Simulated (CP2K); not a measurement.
# A workflow on KI (SMILES [K][I])

Aim: energy and forces (PBE/TZV2P-MOLOPT-PBE-GTH), then energy and gradient (PBE/TZV2P-MOLOPT-PBE-GTH), then energy and gradient (PBE/TZV2P-MOLOPT-PBE-GTH), then energy and gradient (PBE/TZV2P-MOLOPT-PBE-GTH), then energy and gradient (PBE/TZV2P-MOLOPT-PBE-GTH), then energy and gradient (PBE/TZV2P-MOLOPT-PBE-GTH) of KI. The setting varied is the ngrids. 

The calculation is run with CP2K 2026.2.

**Experimental background.**

The equilibrium K–I distance is 5.7596 a₀ (about 3.0 Å) in a reference compilation [2]; as an equilibrium value, it compares directly with the minimum of a calculated potential curve. Other compiled values are a dipole moment of 10.82 D [3] and an electron affinity of 0.728 ± 0.01 eV [1].

The compiled bond energy is 326 kJ/mol [5]. Spin-orbit coupling lowers the ground level of the free iodine atom by about 0.3 eV, so a calculation that omits it overestimates the energy of dissociation into neutral atoms by about 30 kJ/mol. The enthalpy of formation of the gas from the elements at 298 K is −29.8 kcal/mol, an older compiled value [6].

For dissociation into K⁺ and I⁻, two compiled well depths disagree: 4.601 eV [4] and 0.1622 a.u., or about 4.4 eV [2]. The first is preferable, because the bond energy above, combined with the ionisation energy of potassium and the electron affinity of iodine, leads to about 4.7 eV. The second is an old value, a few percent too low.

Two further values are doubtful. The appearance potential of KI⁺ from the vapour, 8.2 ± 0.3 eV [7], lies about 1 eV above later ionisation energies. The ¹²⁷I quadrupole coupling, 60 MHz in magnitude [8], is an old, rough figure and probably too small.

Sources

[1] a printed reference work, on electron affinities of molecules and radicals
[2] a printed reference work, on semiempirical potential curves for alkali halide diatomics
[3] a printed reference work, on molecular shape, bond polarity and dipole moments
[4] a printed reference work, on ionic bond model for alkali halide molecules
[5] a printed reference work, on melting points, boiling points and bond dissociation energies
[6] a printed reference work, on thermodynamic tables of gaseous halides and elements
[7] a printed reference work, on appearance potentials of alkali halide vapours
[8] a printed reference work, on nuclear quadrupole coupling in diatomic halides

This is context; the session makes no direct comparison.

**1. The molecule**

KI: 2 atoms, total charge 0, spin state singlet. As SMILES, `[K][I]`. Geometry: the measured bond length.

Bond lengths: K1–I2 3.048 Å.

**2. Energy and gradient at PBE/TZV2P-MOLOPT-PBE-GTH (core potential, ngrids 1) (run 1)**

The input, molecule.inp:

```
&GLOBAL
    PROJECT molecule
    RUN_TYPE ENERGY_FORCE
    PRINT_LEVEL MEDIUM
&END GLOBAL

&FORCE_EVAL
    METHOD QS
    &DFT
        BASIS_SET_FILE_NAME BASIS_MOLOPT_UZH
        POTENTIAL_FILE_NAME POTENTIAL_UZH
        &QS
            METHOD GPW
            EPS_DEFAULT 1.0E-10
        &END QS
        &MGRID
            CUTOFF 400
            REL_CUTOFF 50
            NGRIDS 1
        &END MGRID
        &POISSON
            PERIODIC NONE
            POISSON_SOLVER MULTIPOLE
        &END POISSON
        &SCF
            SCF_GUESS ATOMIC
            EPS_SCF 1.0E-06
            MAX_SCF 80
            ADDED_MOS 10
            &DIAGONALIZATION
                ALGORITHM STANDARD
            &END DIAGONALIZATION
            &MIXING
                METHOD PULAY_MIXING
                ALPHA 0.4
                NBUFFER 8
            &END MIXING
        &END SCF
        &XC
            &XC_FUNCTIONAL PBE
            &END XC_FUNCTIONAL
        &END XC
        &PRINT
            &MOMENTS
                PERIODIC F
                REFERENCE COM
                MAX_MOMENT 1
            &END MOMENTS
            &MO ON
                ENERGIES T
                OCCUPATION_NUMBERS T
                NDIGITS 6
                &EACH
                    QS_SCF 0
                &END EACH
                ADD_LAST NUMERIC
            &END MO
            &HIRSHFELD OFF
            &END HIRSHFELD
        &END PRINT
    &END DFT
    &SUBSYS
        &CELL
            ABC 9.4 9.4 12.4
            PERIODIC NONE
        &END CELL
        &COORD
            K      0.000000     0.000000     0.000000
            I      0.000000     0.000000     3.047844
        &END COORD
        &TOPOLOGY
            &CENTER_COORDINATES
            &END CENTER_COORDINATES
        &END TOPOLOGY
        &KIND K
            BASIS_SET TZV2P-MOLOPT-PBE-GTH-q9
            POTENTIAL GTH-PBE-q9
        &END KIND
        &KIND I
            BASIS_SET TZV2P-MOLOPT-PBE-GTH-q7
            POTENTIAL GTH-PBE-q7
        &END KIND
    &END SUBSYS
    &PRINT
        &FORCES ON
        &END FORCES
    &END PRINT
&END FORCE_EVAL
```

Run with:

```sh
$ OMP_NUM_THREADS=1 cp2k.psmp -i molecule.inp -o molecule.out
```

The program printed, shortened:

```text
CP2K| version string:                                       CP2K version 2026.2
[...]
 GLOBAL| Method name                                                        CP2K
[...]
 GLOBAL| Run type                                                   ENERGY_FORCE
[...]
 DFT| Spin restricted Kohn-Sham (RKS) calculation                            RKS
 DFT| Multiplicity                                                             1
[...]
 DFT| Charge                                                                   0
[...]
 FUNCTIONAL| PBE:
 QS| Method:                                                                 GPW
[...]
 QS| Density cutoff [a.u.]:                                                200.0
[...]
 QS| Relative density cutoff [a.u.]:                                        25.0
[...]
                             - Atoms:                                          2
[...]
                             - Spherical basis functions:                     52
[...]
 Number of electrons:                                                         16
[...]
     1 NoMix/Diag. 0.40E+00    2.4     0.59419712       -39.6969083070 -3.97E+01
[...]
    19 Pulay/Diag. 0.40E+00    2.2     0.00000081       -39.7827296623 -8.99E-07
  *** SCF run converged in    19 steps ***
[...]
  Overlap energy of the core charge distribution:               0.00000000000000
  Self energy of the core charge distribution:                -85.08654291658704
  Core Hamiltonian energy:                                     18.99306834417159
  Hartree energy:                                              32.92896124829514
  Exchange-correlation energy:                                 -6.61821633820890
  Total energy:                                               -39.78272966232921
[...]
                     Mulliken Population Analysis
 #  Atom  Element  Kind  Atomic population                           Net charge
       1     K        1          8.346951                              0.653049
       2     I        2          7.653049                             -0.653049
 # Total charge                             16.000000                 -0.000000
[...]
  Dipole moment [Debye]
    X= -0.4805233E-09 Y= -0.4804768E-09 Z= -0.1040764E+02  Total=     10.4076388
  Decoupling Energy:                                               0.0007427832
 ENERGY| Total FORCE_EVAL ( QS ) energy [hartree]            -39.782730293630884
 FORCES| Atomic forces [hartree/bohr]
 FORCES|   Atom     x               y               z               |f|
 FORCES|      1 -2.48380797E-09 -2.48380316E-09 -7.36934592E-05   7.36934593E-05
 FORCES|      2  3.17677491E-12  3.17611641E-12  7.88496975E-05   7.88496975E-05
 FORCES| Sum    -2.48063119E-09 -2.48062705E-09  5.15623834E-06
 FORCES| Total atomic force                                       5.15623954E-06
[...]
```

Run time: 47 s. Hardware: 1 thread of AMD EPYC 7B13 (Zen 3), shared host; peak memory 1.5 GiB.

**3. Energy and forces at PBE/TZV2P-MOLOPT-PBE-GTH (core potential, ngrids 2) (run 2)**

The input, run.inp:

```
&global
  project_name run
  run_type ENERGY_FORCE
  print_level MEDIUM
&end global

&force_eval
  method QS
  &dft
    basis_set_file_name BASIS_MOLOPT_UZH
    potential_file_name POTENTIAL_UZH
    charge 0
    multiplicity 1
    ! Quickstep
    &qs
      method GPW
      eps_default 1.0E-10
    &end qs
    &mgrid
      cutoff 400
      rel_cutoff 50
      ngrids 2
    &end mgrid
    ! no periodic images
    &poisson
      periodic NONE
      poisson_solver MULTIPOLE
    &end poisson
    &scf
      scf_guess ATOMIC
      eps_scf 1.0E-06
      max_scf 80
      added_mos 10
      &diagonalization
        algorithm STANDARD
      &end diagonalization
      &mixing
        method PULAY_MIXING
        alpha 0.4
        nbuffer 8
      &end mixing
    &end scf
    &xc
      &xc_functional PBE
      &end xc_functional
    &end xc
    ! extra output
    &print
      &moments
        periodic F
        reference COM
        max_moment 1
      &end moments
      &mo ON
        energies T
        occupation_numbers T
        ndigits 6
        &each
          qs_scf 0
        &end each
        add_last NUMERIC
      &end mo
      &hirshfeld OFF
      &end hirshfeld
    &end print
  &end dft
  &subsys
    &cell
      abc [angstrom] 9.4 9.4 12.4
      periodic NONE
    &end cell
    &coord
      K      0.000000     0.000000     0.000000
      I      0.000000     0.000000     3.047844
    &end coord
    &topology
      &center_coordinates
      &end center_coordinates
    &end topology
    &kind K
      basis_set TZV2P-MOLOPT-PBE-GTH-q9
      potential GTH-PBE-q9
    &end kind
    &kind I
      basis_set TZV2P-MOLOPT-PBE-GTH-q7
      potential GTH-PBE-q7
    &end kind
  &end subsys
  ! extra output
  &print
    &forces ON
    &end forces
  &end print
&end force_eval
```

Run with:

```sh
$ OMP_NUM_THREADS=1 cp2k.psmp -i run.inp -o run.out
```

The program printed, shortened:

```text
CP2K| version string:                                       CP2K version 2026.2
[...]
 GLOBAL| Method name                                                        CP2K
[...]
 GLOBAL| Run type                                                   ENERGY_FORCE
[...]
 DFT| Spin restricted Kohn-Sham (RKS) calculation                            RKS
 DFT| Multiplicity                                                             1
[...]
 DFT| Charge                                                                   0
[...]
 FUNCTIONAL| PBE:
 QS| Method:                                                                 GPW
[...]
 QS| Density cutoff [a.u.]:                                                200.0
[...]
 QS| Relative density cutoff [a.u.]:                                        25.0
[...]
                             - Atoms:                                          2
[...]
                             - Spherical basis functions:                     52
[...]
 Number of electrons:                                                         16
[...]
     1 NoMix/Diag. 0.40E+00    2.4     0.59419713       -39.6969083064 -3.97E+01
[...]
    19 Pulay/Diag. 0.40E+00    2.2     0.00000081       -39.7827296627 -9.01E-07
  *** SCF run converged in    19 steps ***
[...]
  Overlap energy of the core charge distribution:               0.00000000000000
  Self energy of the core charge distribution:                -85.08654291658704
  Core Hamiltonian energy:                                     18.99306861832065
  Hartree energy:                                              32.92896096111414
  Exchange-correlation energy:                                 -6.61821632559630
  Total energy:                                               -39.78272966274854
[...]
  Dipole moment [Debye]
    X= -0.4938938E-09 Y= -0.4938709E-09 Z= -0.1040764E+02  Total=     10.4076394
  Decoupling Energy:                                               0.0007427832
 ENERGY| Total FORCE_EVAL ( QS ) energy [hartree]            -39.782730297069207
 FORCES| Atomic forces [hartree/bohr]
 FORCES|   Atom     x               y               z               |f|
 FORCES|      1 -2.49230556E-09 -2.49231145E-09 -7.39357384E-05   7.39357385E-05
 FORCES|      2 -1.66685169E-12 -1.66884892E-12  7.83715504E-05   7.83715504E-05
 FORCES| Sum    -2.49397241E-09 -2.49398030E-09  4.43581201E-06
 FORCES| Total atomic force                                       4.43581341E-06
[...]
```

It took 47 s on 1 thread of AMD EPYC 7B13 (Zen 3), shared host; peak memory 1.5 GiB.

Runs 3 to 4 aren't shown in full; the table further down has their settings and results.

[end of part 1 of 2]
